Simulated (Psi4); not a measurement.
# SnCl4 (tin tetrachloride): MP2/def2-SVP (core potential)

Aim: the vertical singlet–triplet gap of SnCl4 (tin tetrachloride) at MP2/def2-SVP (core potential), from 2 runs. 

Program for the calculation: Psi4 1.11.

2 further runs of the same task are left out: 2 set aside as unsound or not needed.

**What is known from experiment.**

Photoelectron spectroscopy of the gas gives a vertical ionisation energy of 12.13 ± 0.02 eV for the 1t₁ orbital, which is a chlorine lone-pair level by symmetry, and an adiabatic value of 11.88 ± 0.05 eV [1]. The vertical energies of the deeper 2t₂ and 2a₁ orbitals are 14.29 ± 0.01 and 17.36 ± 0.05 eV [1]. The vertical values correspond to a cation held at the geometry of the neutral molecule, the adiabatic one to a relaxed cation.

Vibrational spectroscopy of the gas places the symmetric stretch ν₁ (A₁) at 369.1 cm⁻¹ and the antisymmetric stretch ν₃ (F₂) at 408.2 cm⁻¹, with the bends ν₂ (E) at 95.2 cm⁻¹ and ν₄ (F₂) at 126.1 cm⁻¹ [4]. Anharmonicity puts observed stretching fundamentals slightly below harmonic wavenumbers. The choice of chlorine isotope matters more: only chlorine moves in ν₁, so replacing all ³⁵Cl by ³⁷Cl lowers it by about 10 cm⁻¹.

Gas-phase structural work gives an Sn–Cl bond length of 2.281 Å [2], which fixes the whole geometry of the tetrahedral molecule. Vibrational averaging tends to make a measured bond length slightly longer than the equilibrium distance found by minimising the energy.

Compiled thermochemistry gives a standard enthalpy of formation from the elements of −471.5 kJ/mol [3]. This refers to the gaseous molecule and not to the liquid, the usual form of the compound at room temperature, whose enthalpy of formation is more negative.

Sources

[1] a printed reference work, on photoelectron ionization energies of small inorganic molecules
[2] a printed reference work, on bond lengths and angles of gas-phase molecules
[3] a printed reference work, on standard thermochemical data of inorganic compounds
[4] a printed reference work, on vibrational frequencies of tetrahedral halogeno compounds

This is context; the session makes no direct comparison.

### 1 The molecule

SnCl4: 5 atoms, total charge 0, spin state singlet. As SMILES, `[Cl][Sn]([Cl])([Cl])[Cl]`. The shape is that of a PBE0-D4/def2-TZVP optimisation.

Bond lengths: Cl1–Sn2 2.287 Å, Sn2–Cl3 2.287 Å, Sn2–Cl4 2.287 Å, Sn2–Cl5 2.287 Å. Angles: Cl1–Sn2–Cl3 109.5°, Cl1–Sn2–Cl4 109.5°, Cl1–Sn2–Cl5 109.5°, Cl3–Sn2–Cl4 109.5°, Cl3–Sn2–Cl5 109.5°, Cl4–Sn2–Cl5 109.5°.

### 2 The energy at MP2/def2-SVP (core potential)

File job.json:

```json
{
 "schema_name": "qcschema_input",
 "schema_version": 1,
 "molecule": {
  "schema_name": "qcschema_molecule",
  "schema_version": 2,
  "symbols": ["Cl", "Sn", "Cl", "Cl", "Cl"],
  "geometry": [-2.07231146, -0.30556871, 3.78122859, -1.89e-05, 0.0, -5.669e-05, 3.58828755, -2.40705755, 0.12481641, -2.57378808, -1.41383639, -3.17199979, 1.05783089, 4.12644376, -0.73400742],
  "molecular_charge": 0,
  "molecular_multiplicity": 1,
  "fix_symmetry": "c1",
  "fix_com": true,
  "fix_orientation": true
 },
 "driver": "energy",
 "model": {
  "method": "mp2",
  "basis": "def2-SVP"
 },
 "keywords": {
  "puream": true,
  "e_convergence": 1e-09,
  "d_convergence": 1e-08,
  "scf_type": "pk",
  "num_frozen_docc": 24,
  "mp2_type": "conv"
 }
}
```

Run with:

```console
$ psi4 --qcschema job.json -n 1 --memory 2200MB
```

stdout:

```text
Psi4 1.11 release

   => Loading Basis Set <=

    Name: DEF2-SVP
    Role: ORBITAL
    Keyword: BASIS

    !!!  WARNING: ECP capability is in beta. Please check occupations closely.  !!!

         ---------------------------------------------------------
                                   SCF
                              RHF Reference
                        1 Threads,   2098 MiB Core
         ---------------------------------------------------------

  ==> Geometry <==

    Molecular point group: c1
    Full point group: C1

    Geometry (in Bohr), charge = 0, multiplicity = 1:

       Center              X                  Y                   Z               Mass
    ------------   -----------------  -----------------  -----------------  -----------------
         CL          -2.072311460000    -0.305568710000     3.781228590000    34.968852682000
         SN          -0.000018900000     0.000000000000    -0.000056690000   119.902201630000
         CL           3.588287550000    -2.407057550000     0.124816410000    34.968852682000
         CL          -2.573788080000    -1.413836390000    -3.171999790000    34.968852682000
         CL           1.057830890000     4.126443760000    -0.734007420000    34.968852682000

  Running in c1 symmetry.

  Rotational constants: A =      0.03455  B =      0.03455  C =      0.03455 [cm^-1]
  Rotational constants: A =   1035.78294  B =   1035.77697  C =   1035.76596 [MHz]
  Nuclear repulsion =  591.733399093361754

  Charge       = 0
  Multiplicity = 1
  Electrons    = 90
  Nalpha       = 45
  Nbeta        = 45

  ==> Algorithm <==

  SCF Algorithm Type is PK.
  DIIS enabled.
  MOM disabled.
  Fractional occupation disabled.
  Guess Type is SAD.
  Energy threshold   = 1.00e-09
  Density threshold  = 1.00e-08
  Integral threshold = 1.00e-12

  ==> Primary Basis <==

  Basis Set: DEF2-SVP
    Blend: DEF2-SVP
    Number of shells: 42
    Number of basis functions: 98
    Number of Cartesian functions: 104
    Spherical Harmonics?: true
    Max angular momentum: 2

  Core potential: DEF2-SVP
    Number of shells: 4
    Number of ECP primitives: 18
    Number of ECP core electrons: 28
    Max angular momentum: 3

  ==> Integral Setup <==

  Using in-core PK algorithm.
   Calculation information:
      Number of atoms:                   5
      Number of AO shells:              42
      Number of primitives:             95
      Number of atomic orbitals:       104
      Number of basis functions:        98

      Integral cutoff                 1.00e-12
      Number of threads:                 1

  Performing in-core PK
  Using 23537052 doubles for integral storage.
  We computed 288554 shell quartets total.
  Whereas there are 408156 unique shell quartets.

  ==> DiskJK: Disk-Based J/K Matrices <==

    J tasked:                  Yes
    K tasked:                  Yes
    wK tasked:                  No
    Memory [MiB]:             1573
    Schwarz Cutoff:          1E-12

  Minimum eigenvalue in the overlap matrix is 2.4392499044E-02.
  Reciprocal condition number of the overlap matrix is 7.0904979136E-03.
    Using symmetric orthogonalization.

  ==> Pre-Iterations <==

  SCF Guess: Superposition of Atomic Densities via on-the-fly atomic UHF (no occupation information).

   -------------------------
    Irrep   Nso     Nmo
   -------------------------
     A         98      98
   -------------------------
    Total      98      98
   -------------------------

  ==> Iterations <==

                        Total Energy        Delta E     RMS |[F,P]|

   @RHF iter SAD: -2049.22025519768931   -2.04922e+03   0.00000e+00
   @RHF iter   1: -2050.88718516222980   -1.66693e+00   3.12692e-03 ADIIS/DIIS
   @RHF iter   2: -2050.93667149157454   -4.94863e-02   1.53147e-03 ADIIS/DIIS
   @RHF iter   3: -2050.94811952659302   -1.14480e-02   2.37256e-04 ADIIS/DIIS
   @RHF iter   4: -2050.94859054491917   -4.71018e-04   7.28877e-05 DIIS
   @RHF iter   5: -2050.94865877965412   -6.82347e-05   1.69997e-05 DIIS
   @RHF iter   6: -2050.94866338112934   -4.60148e-06   3.80031e-06 DIIS
   @RHF iter   7: -2050.94866362323910   -2.42110e-07   5.07036e-07 DIIS
   @RHF iter   8: -2050.94866362558196   -2.34286e-09   1.24242e-07 DIIS
   @RHF iter   9: -2050.94866362579523   -2.13277e-10   3.98528e-08 DIIS
   @RHF iter  10: -2050.94866362582206   -2.68301e-11   1.40530e-08 DIIS
   @RHF iter  11: -2050.94866362582798   -5.91172e-12   3.07353e-09 DIIS
  Energy and wave function converged.

  ==> Post-Iterations <==

    Orbital Energies [Eh]
    ---------------------

    Doubly Occupied:

       1A   -104.821419     2A   -104.821359     3A   -104.821353
       4A   -104.821350     5A    -10.584060     6A    -10.584053
       7A    -10.584050     8A    -10.584046     9A     -8.058629
      10A     -8.058619    11A     -8.058614    12A     -8.058610
      13A     -8.055692    14A     -8.055691    15A     -8.055686
      16A     -8.055680    17A     -8.055678    18A     -8.055675
      19A     -8.055672    20A     -8.055671    21A     -5.990229
      22A     -4.180926    23A     -4.180925    24A     -4.180925
      25A     -1.454529    26A     -1.454527    27A     -1.454526
      28A     -1.445380    29A     -1.445380    30A     -1.133677
      31A     -1.096116    32A     -1.096107    33A     -1.096103
      34A     -0.688529    35A     -0.557747    36A     -0.557743
      37A     -0.557740    38A     -0.502997    39A     -0.502996
      40A     -0.487857    41A     -0.487855    42A     -0.487855
      43A     -0.481342    44A     -0.481340    45A     -0.481337

    Virtual:

      46A      0.029960    47A      0.133351    48A      0.133353
      49A      0.133360    50A      0.232930    51A      0.320077
      52A      0.320079    53A      0.320082    54A      0.428979
      55A      0.428979    56A      0.574509    57A      0.574512
      58A      0.574516    59A      0.772732    60A      0.772733
      61A      0.772734    62A      0.855734    63A      0.982914
      64A      0.982917    65A      0.982921    66A      1.007141
      67A      1.007143    68A      1.007147    69A      1.008114
      70A      1.008114    71A      1.010069    72A      1.010072
      73A      1.010075    74A      1.035414    75A      1.035414
      76A      1.035415    77A      1.039166    78A      1.052860
      79A      1.052860    80A      1.146297    81A      1.146298
      82A      1.146300    83A      1.160385    84A      1.160388
      85A      1.160392    86A      1.298182    87A      1.298186
      88A      1.298189    89A      1.306971    90A      1.306973
      91A      1.532286    92A      1.550697    93A      1.550699
      94A      1.550704    95A     15.546156    96A     15.546197
      97A     15.546280    98A     52.271103

    Final Occupation by Irrep:
              A
    DOCC [    45 ]
    NA   [    45 ]
    NB   [    45 ]

  @RHF Final Energy: -2050.94866362582798

   => Energetics <=

    Nuclear Repulsion Energy =            591.7333990933617542
    One-Electron Energy =               -4095.7915356933208386
    Two-Electron Energy =                1453.1094729741312221
    Total Energy =                      -2050.9486636258279759

Computation Completed

Properties will be evaluated at   0.000000,   0.000000,   0.000000 [a0]

Properties computed using the SCF density matrix

 Multipole Moments:

 ------------------------------------------------------------------------------------
     Multipole            Electronic (a.u.)      Nuclear  (a.u.)        Total (a.u.)
 ------------------------------------------------------------------------------------

 L = 1.  Multiply by 2.5417464519 to convert [e a0] to [Debye]
 Dipole X            :          0.0000335           -0.0000945           -0.0000610
 Dipole Y            :          0.0003206           -0.0003211           -0.0000005
 Dipole Z            :          0.0004234           -0.0006047           -0.0001814
 Magnitude           :                                                    0.0001914

 ------------------------------------------------------------------------------------

	total time  =          2 seconds =       0.03 minutes
 MINTS: Wrapper to libmints.

   Calculation information:
      Number of threads:                 1
      Number of atoms:                   5
      Number of AO shells:              42
      Number of SO shells:              42
      Number of primitives:             95
      Number of atomic orbitals:       104
      Number of basis functions:        98

      Number of irreps:                  1
      Integral cutoff                 1.00e-12
      Number of functions per irrep: [  98 ]

 OEINTS: Overlap, kinetic, potential, dipole, and quadrupole integrals
         stored in file 35.

      Computing two-electron integrals...done
      Computed 8313617 non-zero two-electron integrals.
        Stored in file 33.

  Module OCC Options:
  ----------------------------------------------------------------------------
  ACTIVE                        => (empty)
  BASIS_RELATIVISTIC            => (empty)
  BENCH                         => (empty)
  CACHELEVEL                    => (empty)
  CCL_ENERGY                    => (empty)
  CC_MAXITER                    => (empty)
  CC_TYPE                       => (empty)
  CEPA_OS_SCALE                 => (empty)
  CEPA_SOS_SCALE                => (empty)
  CEPA_SS_SCALE                 => (empty)
  CEPA_TYPE                     => (empty)
  CI_TYPE                       => (empty)
  CUBEPROP_BASIS_FUNCTIONS      => (empty)
  CUBEPROP_FILEPATH             => (empty)
  CUBEPROP_ISOCONTOUR_THRESHOLD => (empty)
  CUBEPROP_ORBITALS             => (empty)
  CUBEPROP_TASKS                => (empty)
  CUBIC_BASIS_TOLERANCE         => (empty)
  CUBIC_BLOCK_MAX_POINTS        => (empty)
  CUBIC_GRID_OVERAGE            => (empty)
  CUBIC_GRID_SPACING            => (empty)
  CUTOFF                        => (empty)
  DDX                           => (empty)
  DEBUG                         => (empty)
  DERTYPE                       => (empty)
  DF_BASIS_CC                   => (empty)
  DIE_IF_NOT_CONVERGED          => (empty)
  DIIS_MAX_VECS                 => (empty)
  DIIS_MIN_VECS                 => (empty)
  DKH_ORDER                     => (empty)
  DOCC                          => (empty)
  DO_DIIS                       => (empty)
  DO_LEVEL_SHIFT                => (empty)
  DO_SCS                        => (empty)
  DO_SOS                        => (empty)
  E3_SCALE                      => (empty)
  EA_POLES                      => (empty)
  EKT_EA                        => (empty)
  EKT_IP                        => (empty)
  EP_EA_POLES                   => (empty)
  EP_IP_POLES                   => (empty)
  EP_MAXITER                    => (empty)
  EXTERNAL_POTENTIAL_SYMMETRY   => (empty)
  E_CONVERGENCE                 => 1e-09           !
  FREEZE_CORE                   => (empty)
  FREEZE_CORE_POLICY            => (empty)
  FROZEN_DOCC                   => (empty)
  FROZEN_UOCC                   => (empty)
  INTEGRAL_PACKAGE              => (empty)
  IP_POLES                      => (empty)
  LEVEL_SHIFT                   => (empty)
  LITERAL_CFOUR                 => (empty)
  LS_THC_BASIS_TOLERANCE        => (empty)
  LS_THC_DF                     => (empty)
  LS_THC_PRUNING_SCHEME         => (empty)
  LS_THC_RADIAL_POINTS          => (empty)
  LS_THC_SPHERICAL_POINTS       => (empty)
  LS_THC_S_EPSILON              => (empty)
  LS_THC_WEIGHTS_TOLERANCE      => (empty)
  MAT_NUM_COLUMN_PRINT          => (empty)
  MAX_MOGRAD_CONVERGENCE        => (empty)
  MAX_RADIAL_MOMENT             => (empty)
  MBIS_D_CONVERGENCE            => (empty)
  MBIS_MAXITER                  => (empty)
  MBIS_PRUNING_SCHEME           => (empty)
  MBIS_RADIAL_POINTS            => (empty)
  MBIS_SPHERICAL_POINTS         => (empty)
  MOGRAD_DAMPING                => (empty)
  MOLDEN_WITH_VIRTUAL           => (empty)
  MO_MAXITER                    => (empty)
  MO_READ                       => (empty)
  MO_STEP_MAX                   => (empty)
  MO_WRITE                      => (empty)
  MP2_OS_SCALE                  => (empty)
  MP2_SOS_SCALE                 => (empty)
  MP2_SOS_SCALE2                => (empty)
  MP2_SS_SCALE                  => (empty)
  MP2_TYPE                      => CONV            !
  MP_TYPE                       => (empty)
  NAT_ORBS                      => (empty)
  NUM_FROZEN_DOCC               => 24              !
  NUM_FROZEN_UOCC               => (empty)
  NUM_GPUS                      => (empty)
  OCC_ORBS_PRINT                => (empty)
  OEPROP                        => (empty)
  OPT_METHOD                    => (empty)
  ORBITAL_OPTIMIZER_PACKAGE     => (empty)
  ORB_OPT                       => FALSE           !
  ORB_RESP_SOLVER               => (empty)
  ORTH_TYPE                     => (empty)
  OS_SCALE                      => (empty)
  PARENT_SYMMETRY               => (empty)
  PCG_BETA_TYPE                 => (empty)
  PCG_CONVERGENCE               => (empty)
  PCG_MAXITER                   => (empty)
  PCM                           => (empty)
  PE                            => (empty)
  PRINT                         => (empty)
  PRINT_NOONS                   => (empty)
  PROPERTIES                    => (empty)
  PROPERTIES_ORIGIN             => (empty)
  PUREAM                        => TRUE            !
  QC_MODULE                     => (empty)
  RAS1                          => (empty)
  RAS2                          => (empty)
  RAS3                          => (empty)
  RAS4                          => (empty)
  RELATIVISTIC                  => (empty)
  RELAXED                       => (empty)
  REMP_A                        => (empty)
  RESTRICTED_DOCC               => (empty)
  RESTRICTED_UOCC               => (empty)
  RMS_MOGRAD_CONVERGENCE        => (empty)
  R_CONVERGENCE                 => (empty)
  SCF_TYPE                      => PK              !
  SCREENING                     => (empty)
  SCS_TYPE                      => (empty)
  SOCC                          => (empty)
  SOS_TYPE                      => (empty)
  SPIN_SCALE_TYPE               => NONE            !
  SS_SCALE                      => (empty)
  SYMMETRIZE                    => (empty)
  TPDM_ABCD_TYPE                => (empty)
  WFN                           => (empty)
  WFN_TYPE                      => OMP2            !
  WRITER_FILE_LABEL             => (empty)
  ZORA_BASIS_TOLERANCE          => (empty)
  ZORA_NR_DEBUG                 => (empty)
  ZORA_PRUNING_SCHEME           => (empty)
  ZORA_RADIAL_POINTS            => (empty)
  ZORA_SPHERICAL_POINTS         => (empty)

 ==============================================================================
 ==============================================================================
 ==============================================================================

                             MP2

 ==============================================================================
 ==============================================================================
 ==============================================================================

	MO spaces per irreps...

	IRREP   FC    OCC   VIR  FV
	==============================
	   A    24    21    53    0
	==============================

	Memory is   2200 MB
	Cost of iabc is     48 MB
	Cost of abcd is     56 MB
	Switching to the incore algorithm for iabc..
	Switching to the incore algorithm for abcd..

	Computing MP2 energy using SCF MOs (Canonical MP2)...
	==============================================================================
	Nuclear Repulsion Energy (a.u.)    :   591.73339909336175
	SCF Energy (a.u.)                  : -2050.94866362582798
	REF Energy (a.u.)                  : -2050.94866362582798
	Alpha-Alpha Contribution (a.u.)    :    -0.08652718359376
	Alpha-Beta Contribution (a.u.)     :    -0.45003697705288
	Beta-Beta Contribution (a.u.)      :    -0.08652718359376
	Scaled_SS Correlation Energy (a.u.):    -0.05768478906250
	Scaled_OS Correlation Energy (a.u.):    -0.54004437246346
	SCS-MP2 Total Energy (a.u.)        : -2051.54639278735385
	SOS-MP2 Total Energy (a.u.)        : -2051.48870799829137
	SCSN-MP2 Total Energy (a.u.)       : -2051.25323931207822
	SCS-MP2-VDW Total Energy (a.u.)    : -2051.61123814004941
	SOS-PI-MP2 Total Energy (a.u.)     : -2051.57871539370217
	MP2 Correlation Energy (a.u.)      :    -0.62309134424039
	MP2 Total Energy (a.u.)            : -2051.57175497006847
	==============================================================================

	total time  =          2 seconds =       0.03 minutes

    Psi4 run time: 0:00:05.99
```

The result, in JSON:

```text
{
 "driver": "energy",
 "model": {
  "method": "mp2",
  "basis": "def2-SVP"
 },
 "success": true,
 "return_result": -2051.5717549700685,
 "properties": {
  "calcinfo_nbasis": 98,
  "calcinfo_nmo": 98,
  "calcinfo_nalpha": 45,
  "calcinfo_nbeta": 45,
  "calcinfo_natom": 5,
  "nuclear_repulsion_energy": 591.7333990933618,
  "return_energy": -2051.5717549700685,
  "scf_one_electron_energy": -4095.791535693321,
  "scf_two_electron_energy": 1453.1094729741312,
  "scf_dipole_moment": [-6.101259981594609e-05, -4.812357751182716e-07, -0.00018138863790573279],
  "scf_total_energy": -2050.948663625828,
  "scf_iterations": 11,
  "mp2_same_spin_correlation_energy": -0.17305436718751085,
  "mp2_opposite_spin_correlation_energy": -0.4500369770528827,
  "mp2_singles_energy": 0.0,
  "mp2_doubles_energy": -0.6230913442403936,
  "mp2_correlation_energy": -0.6230913442404926,
  "mp2_total_energy": -2051.5717549700685
 }
}
```

Wall time 7.2 s (1 thread of AMD EPYC 7R43 (Zen 3), shared host); peak memory 0.57 GiB.

[end of part 1 of 2]
